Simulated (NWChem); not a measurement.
**UHF/cc-pVTZ run of PO (Phosphorus monoxide)**

What is the vertical ionisation energy of PO (Phosphorus monoxide) at UHF/cc-pVTZ? 

The calculation is run with NWChem 7.3.0.

3 further runs of the same task are left out: 3 set aside as unsound or not needed. Runs told in other sessions of the task aren't counted.

**What is known from experiment.**

Q: How long is the bond?
A: Ultraviolet spectroscopy gives an equilibrium length $r_e = 1.4759$ Å [6]. An older compiled distance is $147.4$ pm [5]. Another old value, $1.449$ Å [4], is too short: it disagrees with the rotational constant below, whereas $1.4759$ Å fits it.

Q: What is the rotational constant?
A: For $^{31}\mathrm{P}^{16}\mathrm{O}$ in its $X\,^2\Pi$ ground state, the compiled $B_e$ is $0.7337$ cm$^{-1}$ [1].

Q: How far is the ground state split?
A: The two components of $X\,^2\Pi$ lie $223.8$ cm$^{-1}$ apart, an old value read from the heads of electronic bands [8].

Q: How strongly does PO bind an electron?
A: Compiled electron affinities of the neutral radical are $1.092$ eV [3] and $1.11$ eV [2], the latter being the older value. Spin-orbit coupling lowers neutral PO by half the doublet splitting, so a calculation without it overestimates the affinity by roughly $0.01$ eV on this account.

Q: How strong is the bond?
A: The compiled bond energy is $141$ kcal/mol [7]. Zero-point vibration takes up roughly $2$ kcal/mol of the well depth, so a static calculation should give a larger figure than a dissociation energy counted from the lowest vibrational level.

Sources

[1] a printed reference work, on spectroscopic constants of diatomic molecules
[2] a printed reference work, on molecular dipole moments, polarizabilities and electron affinities
[3] a printed reference work, on electron affinities of atoms and small molecules
[4] a printed reference work, on dissociation energies and lengths of chemical bonds
[5] a printed reference work, on bond energies and lengths of gaseous monoxides
[6] a printed reference work, on gas-phase molecular structures of inorganic molecules
[7] a printed reference work, on lone pairs, electronegativity and diatomic bond energies
[8] a printed reference work, on spectroscopic constants of diatomic molecules

This is context; the session makes no direct comparison.

## 1. The system as given

PO has 2 atoms, charge 0, and is taken as a doublet. SMILES: `O=[P]`. Geometry: relaxed at PBE0-D4/def2-TZVP.

Bond lengths: O1–P2 1.474 Å.

## 2. Energy and forces at UHF/cc-pVTZ

Contents of job.nw:

```
start job
title "Phosphorus monoxide"
memory total 2200 mb

geometry units angstrom noautosym nocenter noautoz
  O        0.000000       0.000000      -0.009450
  P        0.000000       0.000000       1.464540
end

basis spherical bse
  * library cc-pVTZ
end

scf
  doublet
  uhf
  thresh 1e-08
  maxiter 80
end

task scf gradient
```

Command:

```console
nwchem job.nw > job.out
```

Standard output, shortened:

```text
[...]
  functions       =    64
[...]
  wavefunction    = UHF
[...]
         Total SCF energy =   -415.619507545564
      One electron energy =   -660.655816539440
      Two electron energy =    201.955100926003
 Nuclear repulsion energy =     43.081208067873
                       Sz =      0.5000
                 Sz(Sz+1) =      0.7500
                      S^2 =      0.7710
[...]
                         UHF ENERGY GRADIENTS
    atom               coordinates                        gradient
                 x          y          z           x          y          z
   1 O       0.000000   0.000000  -0.017858   -0.000000  -0.000000  -0.039117
   2 P       0.000000   0.000000   2.767579    0.000000   0.000000   0.039117
[...]
```

Run time: 47 s. Hardware: 1 thread of Intel Xeon Platinum 8559C (Emerald Rapids), shared host; peak memory 0.11 GiB.

## 3. The singlet cation: a single-point energy at HF/cc-pVTZ

Contents of mol.nw:

```
start mol
title "Phosphorus monoxide"
memory 2200 mb
charge 1
geometry noautosym nocenter noautoz
  O     0.000000    0.000000   -0.009450
  P     0.000000    0.000000    1.464540
end
basis "ao basis" spherical bse
  * library cc-pVTZ
end
scf
  thresh 1e-08
  maxiter 80
  print medium
end
task scf energy
```

Command:

```console
nwchem mol.nw > mol.out
```

Standard output, shortened:

```text
[...]
  functions       =    64
[...]
  wavefunction    = RHF
[...]
         Total SCF energy =   -415.311349418794
      One-electron energy =   -652.630949894610
      Two-electron energy =    194.238392407943
 Nuclear repulsion energy =     43.081208067873
        Time for solution =     16.1s
[...]
```

Run time: 17 s. Hardware: 1 thread of Intel Xeon Platinum 8559C (Emerald Rapids), shared host; peak memory 0.11 GiB.

## 4. Outcome

At UHF/cc-pVTZ:

| quantity | value |
| --- | --- |
| doublet PO: total energy | -415.61951 Eh |
| doublet PO: dipole moment | 2.59 D |
| doublet PO: HOMO energy (highest over α and β) | -9.14 eV |
| doublet PO: LUMO energy (lowest over α and β) | 0.37 eV |
| doublet PO: ⟨S²⟩ | 0.771 |
| doublet PO: largest force on an atom | 2.011 eV/Å |
| singlet cation: total energy | -415.31135 Eh |
| singlet cation: HOMO energy | -22.89 eV |
| singlet cation: LUMO energy | -7.67 eV |
| singlet cation: HOMO–LUMO gap | 15.22 eV |
| vertical ionisation energy (to the singlet cation) | 8.385 eV |

What this shows: The vertical ionisation energy comes to 8.39 eV (809 kJ/mol). The largest force (doublet PO) is 2.01 eV/Å: the shape isn't a stationary point for this species at this level.
